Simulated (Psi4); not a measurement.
# PF5 (SMILES FP(F)(F)(F)F): M06-2X/cc-pVDZ

What is the vertical ionisation energy of PF5 at M06-2X/cc-pVDZ? The job is set up through a QCSchema input.

The results are computed with Psi4 1.11.

1 further run of the same task is left out (set aside as unsound or not needed). Runs told in other sessions of the task aren't counted.

**What is known from experiment.**

Phosphorus pentafluoride is a trigonal bipyramidal molecule with two axial and three equatorial fluorine atoms; the values below are compiled ones for the gas. Gas electron diffraction gives P–F distances of $1.577\ \text{Å}$ for the axial bonds and $1.534\ \text{Å}$ for the equatorial bonds [6], a difference of $0.043\ \text{Å}$.

The vibrational fundamentals include $\nu_1 = 816\ \text{cm}^{-1}$ and $\nu_3 = 947\ \text{cm}^{-1}$ [1]. The average dipole polarizability in the ground state is $6.10 \times 10^{-24}\ \text{cm}^3$ [5]. Against a static calculation, vibrational averaging lengthens the diffraction distances slightly, anharmonicity lowers the stretching fundamentals by roughly 1%, and any vibrational part of the polarizability adds to the electronic part.

The $^{19}\text{F}$ NMR shift is $-72\ \text{ppm}$ relative to $\text{CFCl}_3$ [7]. Axial and equatorial fluorines exchange rapidly on the NMR timescale, so this shift is an average over both kinds of site.

For the standard enthalpy of formation of the gas from the elements, reference works give $-1594.4\ \text{kJ/mol}$ [4], $-1593\ \text{kJ/mol}$ [3] and an older value of $-1576.95\ \text{kJ/mol}$ [2]. The last is less negative than the first by $17.45\ \text{kJ/mol}$, which is close to the enthalpy difference between white and red phosphorus. The two figures may therefore refer to different forms of the element, and a calculated enthalpy should be compared with them only after the reference form has been matched.

Sources

[1] a printed reference work, on rotational constants, vibrational frequencies and rotation barriers of molecules
[2] a printed reference work, on standard thermochemical data of inorganic and organic substances
[3] a printed reference work, on group V pentafluorides as organic fluorinating agents
[4] a printed reference work, on standard thermochemical data of inorganic substances
[5] a printed reference work, on average electric dipole polarizabilities of molecules
[6] a printed reference work, on gas-phase molecular structures of inorganic molecules
[7] a printed reference work, on NMR chemical shifts and coupling constants of heteronuclei

The runs below aren't set against these values.

### Step 1. The structure to begin with

PF5: 6 atoms, total charge 0, spin state singlet. SMILES: `FP(F)(F)(F)F`. The shape is that of a PBE0-D4/def2-TZVP optimisation.

Bond lengths: F1–P2 1.542 Å, P2–F3 1.542 Å, P2–F4 1.579 Å, P2–F5 1.542 Å, P2–F6 1.579 Å. Angles: F1–P2–F3 120.0°, F1–P2–F4 90.0°, F1–P2–F5 120.0°, F1–P2–F6 90.0°, F3–P2–F4 90.0°, F3–P2–F5 120.0°, F3–P2–F6 90.0°, F4–P2–F5 90.0°, F4–P2–F6 180.0°, F5–P2–F6 90.0°.

### Step 2. Energy and forces at M06-2X/cc-pVDZ

Input file f5p.json:

```json
{
  "schema_name": "qcschema_input",
  "schema_version": 1,
  "molecule": {
    "schema_name": "qcschema_molecule",
    "schema_version": 2,
    "symbols": ["F", "P", "F", "F", "F", "F"],
    "geometry": [-0.05618156, -2.24612847, 1.85523862, 0.0, 0.0, 0.0, -2.48289226, 1.0039359, -1.14785744, 0.29045091, -1.89550869, -2.28607728, 2.53905492, 1.24221147, -0.70740008, -0.29043201, 1.89550869, 2.28607728],
    "molecular_charge": 0,
    "molecular_multiplicity": 1,
    "fix_symmetry": "c1"
  },
  "driver": "gradient",
  "model": {
    "method": "m06-2x",
    "basis": "cc-pVDZ"
  },
  "keywords": {
    "puream": true,
    "e_convergence": 1e-09,
    "d_convergence": 1e-08,
    "scf_type": "pk",
    "dft_radial_points": 99,
    "dft_spherical_points": 590,
    "scf_properties": ["MAYER_INDICES", "WIBERG_LOWDIN_INDICES", "LOWDIN_CHARGES"]
  }
}
```

The run is started by

```
psi4 --qcschema f5p.json -n 1 --memory 2200MB
```

stdout:

```text
[...]
  Running in c1 symmetry.
[...]
  Nuclear repulsion =  407.732982572177264
[...]
  Multiplicity = 1
[...]
  Nalpha       = 30
  Nbeta        = 30
[...]
    Number of basis functions: 88
[...]
   @RKS iter   1:  -840.37850065902808    8.93875e-02   7.09510e-03 DIIS/ADIIS
[...]
   @RKS iter   9:  -840.51460858744053   -1.56888e-11   7.40872e-09 DIIS
[...]
    Orbital Energies [Eh]
    ---------------------
    Doubly Occupied:
       1A    -78.362082     2A    -25.328595     3A    -25.328563
       4A    -25.328524     5A    -25.281157     6A    -25.281145
       7A     -7.134279     8A     -5.251804     9A     -5.251804
      10A     -5.249183    11A     -1.494742    12A     -1.426737
      13A     -1.426717    14A     -1.386861    15A     -1.351526
      16A     -0.824354    17A     -0.716666    18A     -0.716661
      19A     -0.705511    20A     -0.644117    21A     -0.644099
      22A     -0.614977    23A     -0.614968    24A     -0.573168
      25A     -0.572549    26A     -0.551509    27A     -0.535553
      28A     -0.535550    29A     -0.514657    30A     -0.514651
[...]
  @RKS Final Energy:  -840.51460858744053
   => Energetics <=
    Nuclear Repulsion Energy =            407.7329825721772636
    One-Electron Energy =               -1978.3491237505941172
    Two-Electron Energy =                 766.2798369315161153
    DFT Exchange-Correlation Energy =     -36.1783043405396967
    Empirical Dispersion Energy =           0.0000000000000000
    VV10 Nonlocal Energy =                  0.0000000000000000
    Total Energy =                       -840.5146085874405344
[...]
 Multipole Moments:
 ------------------------------------------------------------------------------------
     Multipole            Electronic (a.u.)      Nuclear  (a.u.)        Total (a.u.)
 ------------------------------------------------------------------------------------
 L = 1.  Multiply by 2.5417464519 to convert [e a0] to [Debye]
 Dipole X            :         -0.0000089           -0.0000000           -0.0000089
 Dipole Y            :         -0.0000014           -0.0000009           -0.0000024
 Dipole Z            :          0.0000025            0.0000009            0.0000035
 Magnitude           :                                                    0.0000098
[...]
  -Total Gradient:
     Atom            X                  Y                   Z
    ------   -----------------  -----------------  -----------------
       1        0.000740861997     0.027317826246    -0.022557240022
       2       -0.000004973941    -0.000000611687     0.000000762134
       3        0.030291818653    -0.012126120200     0.013903528777
       4       -0.002925219629     0.018968561049     0.022900686466
       5       -0.030914634576    -0.015171765575     0.008652362718
       6        0.002891457671    -0.018993666912    -0.022885189567
[...]
```

The result, in JSON:

```text
{
 "driver": "gradient",
 "model": {
  "method": "m06-2x",
  "basis": "cc-pVDZ"
 },
 "success": true,
 "return_result": [0.0007408619968598002, 0.027317826245691984, -0.022557240021738284, -4.973941486346925e-06, -6.116873711366108e-07, 7.621344725815775e-07, 0.030291818653313457, -0.012126120199553218, 0.013903528776821356, -0.0029252196293416775, 0.018968561048810395, 0.022900686465721284, -0.03091463457636265, -0.015171765575042212, 0.00865236271804342, 0.0028914576707579596, -0.018993666912081195, -0.022885189567316194],
 "properties": {
  "calcinfo_nbasis": 88,
  "calcinfo_nmo": 88,
  "calcinfo_nalpha": 30,
  "calcinfo_nbeta": 30,
  "calcinfo_natom": 6,
  "nuclear_repulsion_energy": 407.73298257217726,
  "return_energy": -840.5146085874405,
  "return_gradient": [0.0007408619968598002, 0.027317826245691984, -0.022557240021738284, -4.973941486346925e-06, -6.116873711366108e-07, 7.621344725815775e-07, 0.030291818653313457, -0.012126120199553218, 0.013903528776821356, -0.0029252196293416775, 0.018968561048810395, 0.022900686465721284, -0.03091463457636265, -0.015171765575042212, 0.00865236271804342, 0.0028914576707579596, -0.018993666912081195, -0.022885189567316194],
  "scf_one_electron_energy": -1978.3491237505941,
  "scf_two_electron_energy": 766.2798369315161,
  "scf_xc_energy": -36.1783043405397,
  "scf_dipole_moment": [-8.888342175605857e-06, -2.352721957477044e-06, 3.456487848385592e-06],
  "scf_total_energy": -840.5146085874405,
  "scf_total_gradient": [0.0007408619968598002, 0.027317826245691984, -0.022557240021738284, -4.973941486346925e-06, -6.116873711366108e-07, 7.621344725815775e-07, 0.030291818653313457, -0.012126120199553218, 0.013903528776821356, -0.0029252196293416775, 0.018968561048810395, 0.022900686465721284, -0.03091463457636265, -0.015171765575042212, 0.00865236271804342, 0.0028914576707579596, -0.018993666912081195, -0.022885189567316194],
  "scf_iterations": 9
 }
}
```

It took 28 s on 1 thread of Intel Xeon 6975P-C (Granite Rapids), shared host; peak memory 1.3 GiB.

### Step 3. The doublet cation: the energy at UM06-2X/cc-pVDZ

Input file input.json:

```json
{
 "schema_name": "qcschema_input",
 "schema_version": 1,
 "molecule": {
  "schema_name": "qcschema_molecule",
  "schema_version": 2,
  "symbols": ["F", "P", "F", "F", "F", "F"],
  "geometry": [-0.05618156, -2.24612847, 1.85523862, 0.0, 0.0, 0.0, -2.48289226, 1.0039359, -1.14785744, 0.29045091, -1.89550869, -2.28607728, 2.53905492, 1.24221147, -0.70740008, -0.29043201, 1.89550869, 2.28607728],
  "molecular_charge": 1,
  "molecular_multiplicity": 2,
  "fix_symmetry": "c1"
 },
 "driver": "energy",
 "model": {
  "method": "m06-2x",
  "basis": "cc-pVDZ"
 },
 "keywords": {
  "reference": "uks",
  "puream": true,
  "e_convergence": 1e-09,
  "d_convergence": 1e-08,
  "scf_type": "pk",
  "dft_radial_points": 99,
  "dft_spherical_points": 590,
  "maxiter": 100,
  "scf_properties": ["MULLIKEN_CHARGES", "LOWDIN_CHARGES", "WIBERG_LOWDIN_INDICES"]
 }
}
```

The run is started by

```
psi4 --qcschema input.json -n 1 --memory 2200MB
```

stdout, shortened:

```text
[...]
  Running in c1 symmetry.
[...]
  Nuclear repulsion =  407.732982572177264
[...]
  Multiplicity = 2
[...]
  Nalpha       = 30
  Nbeta        = 29
[...]
    Number of basis functions: 88
[...]
   @UKS iter   1:  -839.82972176733142    6.38166e-01   5.93283e-03 DIIS/ADIIS
[...]
   @UKS iter  32:  -839.94409409819389   -3.41061e-13   4.39643e-09 DIIS
[...]
   @S^2 Observed:                7.585139446E-01
[...]
  @UKS Final Energy:  -839.94409409819389
   => Energetics <=
    Nuclear Repulsion Energy =            407.7329825721772636
    One-Electron Energy =               -1960.3239334762383805
    Two-Electron Energy =                 748.5659930532501676
    DFT Exchange-Correlation Energy =     -35.9191362473829301
    Empirical Dispersion Energy =           0.0000000000000000
    VV10 Nonlocal Energy =                  0.0000000000000000
    Total Energy =                       -839.9440940981938866
  UHF NO Occupations:
  HONO-2 :   28  A 1.9984417
  HONO-1 :   29  A 1.9977934
[...]
 Multipole Moments:
 ------------------------------------------------------------------------------------
     Multipole            Electronic (a.u.)      Nuclear  (a.u.)        Total (a.u.)
 ------------------------------------------------------------------------------------
 L = 1.  Multiply by 2.5417464519 to convert [e a0] to [Debye]
 Dipole X            :          0.3272315           -0.0000000            0.3272315
 Dipole Y            :          0.1596073           -0.0000009            0.1596064
 Dipole Z            :         -0.0907707            0.0000009           -0.0907698
 Magnitude           :                                                    0.3752250
[...]
  Mulliken Charges: (a.u.)
   Center  Symbol    Alpha    Beta     Spin     Total
       1     F     4.57837  4.52222  0.05614 -0.10059
       2     P     6.86529  6.94900 -0.08372  1.18571
       3     F     4.57824  4.52251  0.05573 -0.10075
       4     F     4.66952  4.32925  0.34027  0.00123
       5     F     4.63906  4.34776  0.29130  0.01317
       6     F     4.66952  4.32925  0.34027  0.00123
   Total alpha = 30.00000, Total beta = 29.00000, Total charge =  1.00000
  Lowdin Charges: (a.u.)
   Center  Symbol    Alpha    Beta     Spin     Total
[...]
```

The result, in JSON:

```text
{
 "driver": "energy",
 "model": {
  "method": "m06-2x",
  "basis": "cc-pVDZ"
 },
 "success": true,
 "return_result": -839.9440940981939,
 "properties": {
  "calcinfo_nbasis": 88,
  "calcinfo_nmo": 88,
  "calcinfo_nalpha": 30,
  "calcinfo_nbeta": 29,
  "calcinfo_natom": 6,
  "nuclear_repulsion_energy": 407.73298257217726,
  "return_energy": -839.9440940981939,
  "scf_one_electron_energy": -1960.3239334762384,
  "scf_two_electron_energy": 748.5659930532502,
  "scf_xc_energy": -35.91913624738293,
  "scf_dipole_moment": [0.32723147174004563, 0.15960635158121816, -0.09076980890612174],
  "scf_total_energy": -839.9440940981939,
  "scf_iterations": 32
 }
}
```

Run time: 59 s. Hardware: 1 thread of Intel Xeon 6975P-C (Granite Rapids), shared host; peak memory 1.3 GiB.

### Step 4. Outcome

Level: M06-2X/cc-pVDZ.

| quantity | value |
| --- | --- |
| singlet PF5: total energy | -840.51461 Eh |
| singlet PF5: dipole moment | 0.00 D |
| singlet PF5: HOMO energy | -14.00 eV |
| singlet PF5: LUMO energy | 2.26 eV |
| singlet PF5: HOMO–LUMO gap | 16.27 eV |
| singlet PF5: largest force on an atom | 1.826 eV/Å |
| doublet cation: total energy | -839.94409 Eh |
| doublet cation: HOMO energy (highest over α and β) | -20.74 eV |
| doublet cation: LUMO energy (lowest over α and β) | -17.13 eV |
| doublet cation: ⟨S²⟩ | 0.759 |
| vertical ionisation energy (to the doublet cation) | 15.524 eV |

In words: The vertical ionisation energy comes to 15.52 eV (1498 kJ/mol). The largest force (singlet PF5) is 1.83 eV/Å: the shape isn't a stationary point for this species at this level. The negative HOMO energy of the first species, 14.00 eV, lies 1.52 eV below that difference. Mulliken charges (doublet cation) run from -0.10 on F3 to +1.19 on P2.
